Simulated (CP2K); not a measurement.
# PM6 run of GeO (SMILES [O]=[Ge]), part 2 of 2

CP2K 2026.2. The steps go on from the part before.

### Step 3. The doublet cation

The input, molecule.xyz:

```xyz
2

O      0.000000     0.000000    -0.023040
Ge     0.000000     0.000000     1.599530
```

The input, job.inp:

```
&GLOBAL
 PROJECT job
 RUN_TYPE ENERGY
 PRINT_LEVEL MEDIUM
&END

&FORCE_EVAL
 METHOD Quickstep
 &DFT
  CHARGE 1
  MULTIPLICITY 2
  UNRESTRICTED_KOHN_SHAM T
  &QS
   METHOD PM6
   EPS_DEFAULT 1.0E-10
   &SE
    &COULOMB
     CUTOFF [angstrom] 50
     RC_RANGE [angstrom] 0
    &END
    &EXCHANGE
     CUTOFF [angstrom] 50
     RC_RANGE [angstrom] 0
    &END
   &END
  &END
  &POISSON
   PERIODIC NONE
   POISSON_SOLVER ANALYTIC
  &END
  &SCF
   SCF_GUESS ATOMIC
   EPS_SCF 1.0E-06
   MAX_SCF 40
   &OT
    MINIMIZER DIIS
    PRECONDITIONER FULL_ALL
   &END
   &OUTER_SCF
    EPS_SCF 1.0E-06
    MAX_SCF 8
   &END
  &END
  &PRINT
   &MOMENTS
    PERIODIC F
    REFERENCE COM
    MAX_MOMENT 1
   &END
   &MO_CUBES
    NLUMO 5
    NHOMO -1
    WRITE_CUBE F
   &END
   &HIRSHFELD OFF
   &END
  &END
 &END
 &SUBSYS
  &CELL
   ABC 16 16 17.6
   PERIODIC NONE
  &END
  &TOPOLOGY
   COORD_FILE_NAME molecule.xyz
   COORD_FILE_FORMAT XYZ
   &CENTER_COORDINATES
   &END
  &END
 &END
&END
```

On the command line:

```bash
$ OMP_NUM_THREADS=1 cp2k.psmp -i job.inp -o job.out
```

Log:

```text
CP2K| version string:                                       CP2K version 2026.2
 CP2K| Input file name                                                   job.inp

 GLOBAL| Basis set file name                                           BASIS_SET
 GLOBAL| Potential file name                                           POTENTIAL
 GLOBAL| Coordinate file name                                       molecule.xyz
 GLOBAL| Method name                                                        CP2K
 GLOBAL| Project name                                                        job
 GLOBAL| Run type                                                         ENERGY
 GLOBAL| FFT library                                                       FFTW3
 GLOBAL| Diagonalization library                                       ScaLAPACK
 GLOBAL| Global print level                                               MEDIUM
 GLOBAL| Total number of message passing processes                             1
 GLOBAL| Number of threads for this process                                    1
 GLOBAL| CPU model name                                                  UNKNOWN

 CELL| Volume [angstrom^3]:                                          4505.600000
 CELL| Vector a [angstrom]:      16.000     0.000     0.000   |a| =    16.000000
 CELL| Vector b [angstrom]:       0.000    16.000     0.000   |b| =    16.000000
 CELL| Vector c [angstrom]:       0.000     0.000    17.600   |c| =    17.600000
 CELL| Angle (b,c), alpha [degree]:                                    90.000000
 CELL| Angle (a,c), beta  [degree]:                                    90.000000
 CELL| Angle (a,b), gamma [degree]:                                    90.000000
 CELL| Numerically orthorhombic:                                             YES
 CELL| Periodicity                                                          NONE

 GENERATE|  Preliminary Number of Bonds generated:                             0
 GENERATE|  Achieved consistency in connectivity generation.

                                   2008 - 2015

 SEMIEMPIRICAL|                             Coulomb Integral cutoff/taper values
 SEMIEMPIRICAL| Cutoff [a.u.]                                             94.486
 SEMIEMPIRICAL| Taper  [a.u.]                                             94.486
 SEMIEMPIRICAL| Range  [a.u.]                                              0.000

 SEMIEMPIRICAL|                            Exchange Integral cutoff/taper values
 SEMIEMPIRICAL| Cutoff [a.u.]                                             94.486
 SEMIEMPIRICAL| Taper  [a.u.]                                             94.486
 SEMIEMPIRICAL| Range  [a.u.]                                              0.000

 ATOMIC KIND INFORMATION

  1. Atomic kind: O                                     Number of atoms:       1

     Orbital Basis Set                                             Oxygen_STO-6G

       Number of orbital shell sets:                                           2
       Number of orbital shells:                                               2
       Number of primitive Cartesian functions:                               12
       Number of Cartesian basis functions:                                    4
       Number of spherical basis functions:                                    4
       Norm type:                                                              2

     AE Potential information for                                         Oxygen
       Gaussian exponent of the core charge distribution:               3.753049
       Electronic configuration (s p d ...):                       2   4   0   0

  2. Atomic kind: Ge                                    Number of atoms:       1

     Orbital Basis Set                                          Germanium_STO-6G

       Number of orbital shell sets:                                           2
       Number of orbital shells:                                               2
       Number of primitive Cartesian functions:                               12
       Number of Cartesian basis functions:                                    4
       Number of spherical basis functions:                                    4
       Norm type:                                                              2

     AE Potential information for                                      Germanium
       Gaussian exponent of the core charge distribution:               1.343725
       Electronic configuration (s p d ...):                       2   2   0   0

 MOLECULE KIND INFORMATION

 All atoms are their own molecule, skipping detailed information

 TOTAL NUMBERS AND MAXIMUM NUMBERS

  Total number of            - Atomic kinds:                                   2
                             - Atoms:                                          2
                             - Shell sets:                                     4
                             - Shells:                                         4
                             - Primitive Cartesian functions:                 24
                             - Cartesian basis functions:                      8
                             - Spherical basis functions:                      8

  Maximum angular momentum of the orbital basis functions:                     1

 MODULE QUICKSTEP: ATOMIC COORDINATES IN ANGSTROM

   Atom Kind Element         X             Y             Z       Z(eff)     Mass
      1    1 O     8      8.000000      8.000000      7.988715   6.0000  15.9994
      2    2 Ge   32      8.000000      8.000000      9.611285   4.0000  72.6400

 SCF PARAMETERS         Density guess:                                    ATOMIC
                        --------------------------------------------------------
                        max_scf:                                              40
                        max_scf_history:                                       0
                        max_diis:                                              4
                        --------------------------------------------------------
                        eps_scf:                                        1.00E-06
                        eps_scf_history:                                0.00E+00
                        eps_diis:                                       0.00E+00
                        eps_eigval:                                     1.00E-05
                        --------------------------------------------------------
                        level_shift [a.u.]:                             0.000000
                        --------------------------------------------------------
                        Outer loop SCF in use
                        No variables optimised in outer loop
                        eps_scf                                         1.00E-06
                        max_scf                                                8
                        No outer loop optimization
                        step_size                                       5.00E-01

 PW_GRID| Information for grid number                                          1
 PW_GRID| Cutoff [a.u.]                                                      1.0
 PW_GRID| spherical cutoff:                                                   NO
 PW_GRID|   Bounds   1             -7       7                Points:          15
 PW_GRID|   Bounds   2             -7       7                Points:          15
 PW_GRID|   Bounds   3             -7       7                Points:          15
 PW_GRID| Volume element (a.u.^3)   9.009         Volume (a.u.^3)     30405.2963
 PW_GRID| Grid span                                                    FULLSPACE

 POISSON| Solver                                                        ANALYTIC
 POISSON| Periodicity                                                       NONE

 Extrapolation method: initial_guess

 Spin 1

 Number of electrons:                                                          5
 Number of occupied orbitals:                                                  5
 Number of molecular orbitals:                                                 5

 Spin 2

 Number of electrons:                                                          4
 Number of occupied orbitals:                                                  4
 Number of molecular orbitals:                                                 4

 Number of orbital functions:                                                  8
 Number of independent orbital functions:                                      8

 SCF WAVEFUNCTION OPTIMIZATION

  ----------------------------------- OT ---------------------------------------
  Minimizer      : DIIS                : direct inversion
                                         in the iterative subspace
                                         using   7 DIIS vectors
                                         safer DIIS on
  Preconditioner : FULL_ALL            : diagonalization, state selective
  Precond_solver : DEFAULT
  stepsize       :    0.15000000                  energy_gap     :    0.08000000
  eps_taylor     :   0.10000E-15                  max_taylor     :             4
  ----------------------------------- OT ---------------------------------------

  Step     Update method      Time    Convergence         Total energy    Change
  ------------------------------------------------------------------------------
     1 OT DIIS     0.15E+00    0.0     0.30271240       -12.3532786985 -1.24E+01
     2 OT DIIS     0.15E+00    0.0     0.12578772       -13.1419568001 -7.89E-01
     3 OT DIIS     0.15E+00    0.0     0.15486845       -13.1676833974 -2.57E-02
     4 OT DIIS     0.15E+00    0.0     0.04386714       -13.2396687879 -7.20E-02
     5 OT DIIS     0.15E+00    0.0     0.02659971       -13.2701709635 -3.05E-02
     6 OT DIIS     0.15E+00    0.0     0.01085808       -13.2842700241 -1.41E-02
     7 OT DIIS     0.15E+00    0.0     0.00661381       -13.2867607119 -2.49E-03
     8 OT DIIS     0.15E+00    0.0     0.00441375       -13.2878419883 -1.08E-03
     9 OT DIIS     0.15E+00    0.0     0.00301538       -13.2884533086 -6.11E-04
    10 OT DIIS     0.15E+00    0.0     0.00241031       -13.2886359843 -1.83E-04
    11 OT DIIS     0.15E+00    0.0     0.00199584       -13.2888044100 -1.68E-04
    12 OT DIIS     0.15E+00    0.0     0.00132820       -13.2890056793 -2.01E-04
    13 OT DIIS     0.15E+00    0.0     0.00060391       -13.2891234632 -1.18E-04
    14 OT DIIS     0.15E+00    0.0     0.00041776       -13.2891363648 -1.29E-05
    15 OT DIIS     0.15E+00    0.0     0.00021308       -13.2891430374 -6.67E-06
    16 OT DIIS     0.15E+00    0.0     0.00014747       -13.2891441541 -1.12E-06
    17 OT DIIS     0.15E+00    0.0     0.00008522       -13.2891448437 -6.90E-07
    18 OT DIIS     0.15E+00    0.0     0.00005597       -13.2891450604 -2.17E-07
    19 OT DIIS     0.15E+00    0.0     0.00003739       -13.2891451519 -9.15E-08
    20 OT DIIS     0.15E+00    0.0     0.00002905       -13.2891451824 -3.06E-08
    21 OT DIIS     0.15E+00    0.0     0.00001838       -13.2891452105 -2.81E-08
    22 OT DIIS     0.15E+00    0.0     0.00001048       -13.2891452207 -1.02E-08
    23 OT DIIS     0.15E+00    0.0     0.00000862       -13.2891452224 -1.66E-09
    24 OT DIIS     0.15E+00    0.0     0.00000559       -13.2891452250 -2.58E-09
    25 OT DIIS     0.15E+00    0.0     0.00000420       -13.2891452260 -1.04E-09
    26 OT DIIS     0.15E+00    0.0     0.00000273       -13.2891452269 -8.98E-10
    27 OT DIIS     0.15E+00    0.0     0.00000142       -13.2891452274 -4.41E-10
    28 OT DIIS     0.15E+00    0.0     0.00000084       -13.2891452275 -9.61E-11

  *** SCF run converged in    28 steps ***

  Core-core repulsion energy [eV]:                            159.43096768005995
  Core Hamiltonian energy [eV]:                              -586.65746894569747
  Two-electron integral energy [eV]:                          131.22093871166234
  Electronic energy [eV]:                                    -521.04699958986623

  Total energy [eV]:                                         -361.61603190980628

  Atomic reference energy [eV]:                               370.26362650169341
  Heat of formation [kcal/mol]:                               199.41828451695727

  outer SCF iter =    1 RMS gradient =   0.84E-06 energy =        -13.2891452275
  outer SCF loop converged in   1 iterations or   28 steps

 POPULATION ANALYSIS

 # Atom  Element  Kind  Atomic population (alpha,beta)   Net charge  Spin moment
      1     O        1           3.580843     2.862034    -0.442876     0.718809
      2     Ge       2           1.419157     1.137966     1.442876     0.281191
 # Total charge and spin         5.000000     4.000000     1.000000

 SE_DIPOLE| Dipole type                                             non-periodic
 SE_DIPOLE| Moment [a.u.]           0.00000508       0.00000789      -1.56512702
 SE_DIPOLE| Moment [Debye]          0.00001291       0.00002005      -3.97815570
 SE_DIPOLE| Derivative [a.u.]       0.00000000       0.00000000       0.00000000

 *** WARNING in qs_scf_post_se.F:140 :: Printing of MO cube files not ***
 *** implemented for Semi-Empirical method.                           ***

 ENERGY| Total FORCE_EVAL ( QS ) energy [hartree]            -13.289145227455190

 MEMORY| Estimated peak process memory [MiB]                                 139

 -------------------------------------------------------------------------------
 ----                             MULTIGRID INFO                            ----
 -------------------------------------------------------------------------------
 total grid count     :           600              cutoff [a.u.]            1.00

 -------------------------------------------------------------------------------
 -                                                                             -
 -                                T I M I N G                                  -
 -                                                                             -
 -------------------------------------------------------------------------------
 SUBROUTINE                       CALLS  ASD         SELF TIME        TOTAL TIME
                                MAXIMUM       AVERAGE  MAXIMUM  AVERAGE  MAXIMUM
 CP2K                                 1  1.0    0.003    0.003    0.417    0.417
 qs_energies                          1  2.0    0.000    0.000    0.409    0.409
 scf_env_do_scf                       1  3.0    0.000    0.000    0.406    0.406
 scf_env_do_scf_inner_loop           28  4.0    0.002    0.002    0.397    0.397
 qs_scf_new_mos                      28  5.0    0.000    0.000    0.369    0.369
 qs_scf_loop_do_ot                   28  6.0    0.000    0.000    0.369    0.369
 ot_scf_mini                         28  7.0    0.000    0.000    0.354    0.354
 dbcsr_multiply_generic            1244 10.3    0.021    0.021    0.323    0.323
 ot_mini                             28  8.0    0.000    0.000    0.247    0.247
 qs_ot_get_derivative                56  9.0    0.000    0.000    0.195    0.195
 qs_ot_get_derivative_diag           54 10.0    0.001    0.001    0.148    0.148
 make_m2s                          2488 11.3    0.010    0.010    0.134    0.134
 multiply_cannon                   1244 11.3    0.056    0.056    0.090    0.090
 qs_ot_get_p                         58  7.9    0.000    0.000    0.077    0.077
 make_images                       2488 12.3    0.026    0.026    0.071    0.071
 -------------------------------------------------------------------------------

 -------------------------------------------------------------------------------
```

Run time: 0.66 s. Hardware: 1 thread of Arm Neoverse V1, shared host.

### Step 4. Results

The summary covers parts 1 to 2.

Level: PM6.

| quantity | value |
| --- | --- |
| singlet GeO: total energy | -13.61668 Eh |
| singlet GeO: dipole moment | 3.27 D |
| singlet GeO: heat of formation | -6.1 kcal/mol |
| doublet cation: total energy | -13.28915 Eh |
| doublet cation: heat of formation | 199.4 kcal/mol |
| vertical ionisation energy (to the doublet cation) | 8.913 eV |

In words: The vertical ionisation energy comes to 8.91 eV (860 kJ/mol).
